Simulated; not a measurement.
**SiC: the equilibrium cell**

The task: find the equilibrium cell of SiC, and whether it has a gap.

Computed with an electronic-structure code (DFT HSE06, scalar-relativistic, plane waves, PAW, unless a step's input says otherwise).

It takes space group P6_3mc (No. 186, hexagonal). Conventional cell: a = 3.077 Å, b = 3.077 Å, c = 15.098 Å, α = 90.00°, β = 90.00°, γ = 120.00°. Around Si (site symmetry 3m) lie 4 C at 1.88 to 1.89 Å. Around Si (site symmetry 3m) lie 4 C at 1.89 Å. C (site symmetry 3m) has 4 Si at 1.88 to 1.89 Å as nearest neighbours. C (site symmetry 3m) is surrounded by 4 Si at 1.89 Å.

Coordinates:

```
CELL_PARAMETERS angstrom
3.07662 0.00000 0.00000
-1.53831 2.66443 0.00000
0.00000 0.00000 15.09808
ATOMIC_POSITIONS crystal
Si 0.33333 0.66667 0.83299
Si 0.66667 0.33333 0.33299
Si 0.66667 0.33333 0.66650
Si 0.33333 0.66667 0.16650
Si 0.00000 0.00000 0.49973
Si 0.00000 0.00000 0.99973
C 0.00000 0.00000 0.87437
C 0.00000 0.00000 0.37437
C 0.33333 0.66667 0.70800
C 0.66667 0.33333 0.20800
C 0.66667 0.33333 0.54152
C 0.33333 0.66667 0.04152
```

The structure comes from the Materials Project (structure only).

The structure above is the start of the run; the results belong to its end.

| quantity | value |
| --- | --- |
| relaxed cell | a = 3.074 Å, b = 3.074 Å, c = 15.078 Å, α = 90.00°, β = 90.00°, γ = 120.00° |
| space group (0.01 Å) | P6_3mc (No. 186) |
| volume | 10.28 Å³/atom |
| energy, smearing taken to zero | -443.8969 eV/atom |
| gap on the mesh | 2.92 eV |
| remaining pressure | -0.01 GPa |

In words: The volume hardly moved (-0.3 %). A measured lattice constant a of SiC is 3.0806 Å (300 K; a printed reference work, textbook); the calculated 3.074 Å misses it by -0.2 %. A measured lattice constant c of SiC is 15.1173 Å (300 K; a printed reference work, textbook); the calculated 15.078 Å misses it by -0.3 %. That is the cell relaxed with HSE06, without thermal expansion or zero-point motion. The mesh shows a gap of 2.92 eV. 

**Question.** Which input and command would start the relaxation behind these results?

The input that was run (others would do too):

input.yaml reads:

```yaml
crystal:
  lattice:
    - [3.07662101, 0.0, 0.0]
    - [-1.53831051, 2.66443195, 0.0]
    - [0.0, 0.0, 15.09808432]
  atoms:
    - { symbol: Si, position: [0.33333333, 0.66666667, 0.83298615] }
    - { symbol: Si, position: [0.66666667, 0.33333333, 0.33298615] }
    - { symbol: Si, position: [0.66666667, 0.33333333, 0.6665006] }
    - { symbol: Si, position: [0.33333333, 0.66666667, 0.1665006] }
    - { symbol: Si, position: [0.0, 0.0, 0.49972942] }
    - { symbol: Si, position: [0.0, 0.0, 0.99972942] }
    - { symbol: C, position: [0.0, 0.0, 0.87436641] }
    - { symbol: C, position: [0.0, 0.0, 0.37436641] }
    - { symbol: C, position: [0.33333333, 0.66666667, 0.70799678] }
    - { symbol: C, position: [0.66666667, 0.33333333, 0.20799678] }
    - { symbol: C, position: [0.66666667, 0.33333333, 0.54152164] }
    - { symbol: C, position: [0.33333333, 0.66666667, 0.04152164] }
basis:
  ecutwfc: 420
kpoints:
  mp_grid: { grid: [12, 12, 2] }
hamiltonian:
  xc: hse06
scf:
  occupations: { method: gaussian, width: 0.02 }
output:
  forces: true
  stress: true
  eigenvalues: true
  write_density: true
  write_potential: true
  elf: true
  volumetric_format: npy
relax:
  adjacent_minimum: "off"
  f_tol: 0.005
  max_steps: 80
  cell: { stress_tol: 0.05 }
```

On the command line:

```sh
$ dft run input.yaml --threads 8 --pin off --max-ram 20480MiB --backend cpu --events-out ev --progress --plain --runs-dir out
```

Wall-clock times with 12 atoms in the input: HSE06 single point, 45 s; HSE06 cell relaxation, 11 min. They ran on 8 threads of AMD EPYC (Zen 3). This isn't a like-for-like benchmark. The hosts were shared, so the times are rough. The program was a development build.
